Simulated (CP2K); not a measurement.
# SOF2 (SMILES O=S(F)F): PBE/aug-cc-pVDZ

Aim: the vertical ionisation energy of SOF2 at PBE/aug-cc-pVDZ, from 2 runs. 

Program for the calculation: CP2K 2026.2.

2 further runs of the same task are left out: 1 that didn't finish, 1 set aside as unsound or not needed.

**Experimental background.**

Rotational spectroscopy of the gas gives, in the A-reduction, $A = 8614.8$ MHz, $B = 8356.95$ MHz and $C = 4952.94$ MHz, as compiled in a reference work [4]. These constants include vibrational averaging, which usually leaves them a few tenths of a percent below those of the static equilibrium structure. That difference far exceeds the last digits quoted, so a calculation without vibrational corrections should not be judged by them.

The molecule is pyramidal, with sulfur at the apex. Compiled bond lengths are $141.2$ pm for S–O [1] and $1.585 \pm 0.005$ Å for S–F [2]. The F–S–O angle is $106.8^\circ$ [1] and the F–S–F angle $92.8 \pm 1^\circ$ [2]. A rigid molecule built from these four values, with the most abundant isotopes, reproduces the three rotational constants to roughly $0.1\,\%$. This shows that the figures are mutually consistent, but not that they are independent.

The total dipole moment is $1.63$ D, also a compiled value [3]. By symmetry it lies in the mirror plane that contains the S–O bond.

The F 1s binding energy depends most on an outside calibration. Gas-phase photoelectron spectroscopy with Mg K$\alpha$ radiation puts it at $693.6$ eV, on a scale where F 1s of CHF$_3$ lies at $694.4$ eV [5]. Any revision of that reference moves the value equally. A Hartree–Fock orbital energy omits the relaxation around the core hole and so overestimates the binding energy.

Sources

[1] a printed reference work, on bond angles and electron pair repulsion in molecules
[2] a printed reference work, on bond lengths and angles of inorganic molecules
[3] a printed reference work, on dielectric and dipole properties of inorganic substances
[4] a printed reference work, on rotational and centrifugal distortion constants of asymmetric rotors
[5] a printed reference work, on fluorine core-level binding energies from photoelectron spectroscopy

The runs below aren't set against these values.

### 1 The structure to begin with

The species is SOF2 (4 atoms), meant as a singlet with charge 0. SMILES: `O=S(F)F`. Geometry: relaxed at PBE0-D4/def2-TZVP.

Bond lengths: O1–S2 1.419 Å, S2–F3 1.588 Å, S2–F4 1.588 Å. Angles: O1–S2–F3 106.5°, O1–S2–F4 106.4°, F3–S2–F4 93.0°.

### 2 The energy at PBE/aug-cc-pVDZ

The input, qs.inp:

```
&GLOBAL
 PROJECT_NAME qs
 RUN_TYPE ENERGY
 PRINT_LEVEL MEDIUM
&END GLOBAL

&FORCE_EVAL
 METHOD QUICKSTEP
 &DFT
  BASIS_SET_FILE_NAME ./aug_cc_pvdz.basis
  POTENTIAL_FILE_NAME POTENTIAL
  CHARGE 0
  MULTIPLICITY 1
  &QS
   METHOD GAPW
   EPS_DEFAULT 1.0E-10
  &END QS
  &MGRID
   CUTOFF 280
   REL_CUTOFF 50
   NGRIDS 4
  &END MGRID
  # cluster boundary conditions
  &POISSON
   PERIODIC NONE
   POISSON_SOLVER MULTIPOLE
  &END POISSON
  &SCF
   SCF_GUESS ATOMIC
   EPS_SCF 1.0E-06
   MAX_SCF 40
   &OT ON
    MINIMIZER DIIS
    PRECONDITIONER FULL_ALL
   &END OT
   &OUTER_SCF
    EPS_SCF 1.0E-06
    MAX_SCF 8
   &END OUTER_SCF
  &END SCF
  # exchange and correlation
  &XC
   &XC_FUNCTIONAL
    &GGA_X_PBE
    &END GGA_X_PBE
    &GGA_C_PBE
    &END GGA_C_PBE
   &END XC_FUNCTIONAL
  &END XC
  &PRINT
   &MOMENTS
    PERIODIC F
    REFERENCE COM
    MAX_MOMENT 1
   &END MOMENTS
   &MO_CUBES
    NLUMO 5
    NHOMO -1
    WRITE_CUBE F
   &END MO_CUBES
   &LOWDIN ON
   &END LOWDIN
   &HIRSHFELD OFF
   &END HIRSHFELD
  &END PRINT
 &END DFT
 &SUBSYS
  # box in angstrom
  &CELL
   ABC [angstrom] 10.7 9.8 10.9
   PERIODIC NONE
  &END CELL
  &COORD
   O      6.378400     4.786800     4.309550
   S      5.294700     4.294000     5.081650
   F      4.321600     5.524400     5.327750
   F      5.789300     4.275600     6.590450
  &END COORD
  &KIND O
   BASIS_SET aug-cc-pVDZ
   POTENTIAL ALL
   LEBEDEV_GRID 194
   RADIAL_GRID 100
  &END KIND
  &KIND S
   BASIS_SET aug-cc-pVDZ
   POTENTIAL ALL
   LEBEDEV_GRID 194
   RADIAL_GRID 100
  &END KIND
  &KIND F
   BASIS_SET aug-cc-pVDZ
   POTENTIAL ALL
   LEBEDEV_GRID 194
   RADIAL_GRID 100
  &END KIND
 &END SUBSYS
&END FORCE_EVAL
```

On the command line:

```bash
$ OMP_NUM_THREADS=1 cp2k.psmp -i qs.inp > qs.out 2>&1
```

Output:

```text
CP2K| version string:                                       CP2K version 2026.2
[...]
 GLOBAL| Method name                                                        CP2K
[...]
 GLOBAL| Run type                                                         ENERGY
[...]
 DFT| Spin restricted Kohn-Sham (RKS) calculation                            RKS
 DFT| Multiplicity                                                             1
[...]
 DFT| Charge                                                                   0
[...]
 FUNCTIONAL| GGA_X_PBE:
[...]
 FUNCTIONAL| GGA_C_PBE:
[...]
 QS| Method:                                                                GAPW
[...]
 QS| Density cutoff [a.u.]:                                                140.0
[...]
 QS| Relative density cutoff [a.u.]:                                        25.0
[...]
                             - Atoms:                                          4
[...]
                             - Spherical basis functions:                     96
[...]
 Number of electrons:                                                         42
[...]
     1 OT DIIS     0.15E+00    1.1     0.38882002      -642.6194538099 -6.43E+02
[...]
     6 OT DIIS     0.15E+00    1.2     0.00000029      -672.6807168902 -2.38E-10
  *** SCF run converged in     6 steps ***
[...]
  Overlap energy of the core charge distribution:               0.00000183903925
  Self energy of the core charge distribution:               -453.98039172630496
  Core Hamiltonian energy:                                   -243.99572235518647
  Hartree energy:                                              66.64611949962011
  Exchange-correlation energy:                                -15.84840764382331
[...]
                     Mulliken Population Analysis
 #  Atom  Element  Kind  Atomic population                           Net charge
       1     O        1          8.519395                             -0.519395
       2     S        2         14.711448                              1.288552
       3     F        3          9.384514                             -0.384514
       4     F        3          9.384643                             -0.384643
 # Total charge                             42.000000                  0.000000
[...]
  Dipole moment [Debye]
    X= -0.1016526E+01 Y= -0.1155640E+01 Z=  0.3308272E-01  Total=      1.5394553
[...]
 WARNING : did not converge in ot_eigensolver
 number of iterations          299  exceeded maximum
 current gradient / target gradient   3.2882199534566909E-004  /    1.0000000000000001E-005
[...]
 HOMO - LUMO gap [eV] :    5.868906
 ENERGY| Total FORCE_EVAL ( QS ) energy [hartree]           -672.680716890182566
[...]
```

Run time: 56 s. Hardware: 1 thread of Arm Neoverse V1, shared host; peak memory 0.62 GiB.

### 3 The doublet cation, same level

The input, run.inp:

```
&GLOBAL
   PROJECT_NAME run
   RUN_TYPE ENERGY
   PRINT_LEVEL MEDIUM
&END GLOBAL
&FORCE_EVAL
   METHOD QUICKSTEP
   &DFT
      BASIS_SET_FILE_NAME ./aug_cc_pvdz.basis
      POTENTIAL_FILE_NAME POTENTIAL
      CHARGE 1
      MULTIPLICITY 2
      UNRESTRICTED_KOHN_SHAM T
      &QS
         METHOD GAPW
         EPS_DEFAULT 1.0E-10
      &END QS
      &MGRID
         CUTOFF 280
         REL_CUTOFF 50
         NGRIDS 4
      &END MGRID
      &POISSON
         PERIODIC NONE
         POISSON_SOLVER MULTIPOLE
      &END POISSON
      &SCF
         SCF_GUESS ATOMIC
         EPS_SCF 1.0E-06
         MAX_SCF 30
         &OT
            MINIMIZER DIIS
            PRECONDITIONER FULL_ALL
         &END OT
         &OUTER_SCF
            EPS_SCF 1.0E-06
            MAX_SCF 10
         &END OUTER_SCF
      &END SCF
      &XC
         &XC_FUNCTIONAL
            &GGA_X_PBE
            &END GGA_X_PBE
            &GGA_C_PBE
            &END GGA_C_PBE
         &END XC_FUNCTIONAL
      &END XC
      &PRINT
         &MOMENTS
            PERIODIC F
            REFERENCE COM
            MAX_MOMENT 1
         &END MOMENTS
         &MO_CUBES
            NLUMO 3
            NHOMO -1
            WRITE_CUBE F
         &END MO_CUBES
         &LOWDIN ON
         &END LOWDIN
         &HIRSHFELD OFF
         &END HIRSHFELD
         &MO_MOLDEN ON
            NDIGITS 8
            NLUMO 3
         &END MO_MOLDEN
      &END PRINT
   &END DFT
   &SUBSYS
      &CELL
         ABC 10.7 9.8 10.9
         PERIODIC NONE
      &END CELL
      &COORD
         SCALED T
         O    0.59611215   0.48844898   0.39537156
         S    0.49483178   0.43816327   0.46620642
         F    0.40388785   0.56371429   0.48878440
         F    0.54105607   0.43628571   0.60462844
      &END COORD
      &KIND O
         BASIS_SET aug-cc-pVDZ
         POTENTIAL ALL
         LEBEDEV_GRID 194
         RADIAL_GRID 100
      &END KIND
      &KIND S
         BASIS_SET aug-cc-pVDZ
         POTENTIAL ALL
         LEBEDEV_GRID 194
         RADIAL_GRID 100
      &END KIND
      &KIND F
         BASIS_SET aug-cc-pVDZ
         POTENTIAL ALL
         LEBEDEV_GRID 194
         RADIAL_GRID 100
      &END KIND
   &END SUBSYS
&END FORCE_EVAL
```

On the command line:

```bash
$ OMP_NUM_THREADS=1 cp2k.psmp -i run.inp > run.out 2>&1
```

Output (excerpt; [...] marks lines left out):

```text
CP2K| version string:                                       CP2K version 2026.2
[...]
 GLOBAL| Method name                                                        CP2K
[...]
 GLOBAL| Run type                                                         ENERGY
[...]
 DFT| Spin unrestricted (spin-polarized) Kohn-Sham calculation               UKS
 DFT| Multiplicity                                                             2
[...]
 DFT| Charge                                                                   1
[...]
 FUNCTIONAL| GGA_X_PBE:
[...]
 FUNCTIONAL| GGA_C_PBE:
[...]
 QS| Method:                                                                GAPW
[...]
 QS| Density cutoff [a.u.]:                                                140.0
[...]
 QS| Relative density cutoff [a.u.]:                                        25.0
[...]
                             - Atoms:                                          4
[...]
                             - Spherical basis functions:                     96
[...]
 Number of electrons:                                                         21
[...]
     1 OT DIIS     0.15E+00    2.1     0.21593934      -636.8915460379 -6.37E+02
[...]
     3 OT DIIS     0.15E+00    2.3     0.00000075      -672.2337337984 -3.24E-08
  *** SCF run converged in     3 steps ***
[...]
  Overlap energy of the core charge distribution:               0.00000183904173
  Self energy of the core charge distribution:               -453.98039172630496
  Core Hamiltonian energy:                                   -244.61294989014442
  Hartree energy:                                              67.34380430026300
  Exchange-correlation energy:                                -15.49146510163704
[...]
 WARNING : did not converge in ot_eigensolver
 number of iterations          299  exceeded maximum
 current gradient / target gradient   3.0711803039741140E-005  /    1.0000000000000001E-005
[...]
 WARNING : did not converge in ot_eigensolver
 number of iterations          299  exceeded maximum
 current gradient / target gradient   2.3080955483311546E-005  /    1.0000000000000001E-005
[...]
  Dipole moment [Debye]
    X= -0.5268148E+00 Y= -0.1585309E+01 Z= -0.9620342E+00  Total=      1.9277572
[...]
 HOMO - LUMO gap [eV] :    1.373635
 ENERGY| Total FORCE_EVAL ( QS ) energy [hartree]           -672.233733798412800
[...]
```

Wall time 2.3 min (1 thread of Arm Neoverse V1, shared host); peak memory 0.77 GiB.

### 4 Results

At PBE/aug-cc-pVDZ:

| quantity | value |
| --- | --- |
| singlet SOF2: total energy | -672.68072 Eh |
| singlet SOF2: dipole moment | 1.54 D |
| singlet SOF2: HOMO energy | -8.16 eV |
| singlet SOF2: LUMO energy | -2.29 eV |
| singlet SOF2: HOMO–LUMO gap | 5.87 eV |
| doublet cation: total energy | -672.23373 Eh |
| doublet cation: HOMO energy (highest over α and β) | -17.50 eV |
| doublet cation: LUMO energy (lowest over α and β) | -16.18 eV |
| doublet cation: ⟨S²⟩ | 0.754 |
| vertical ionisation energy (to the doublet cation) | 12.163 eV |

Removing an electron at fixed nuclei costs 12.16 eV (280 kcal/mol). −ε(HOMO) before ionisation, 8.16 eV, is 4.00 eV below this ionisation energy.
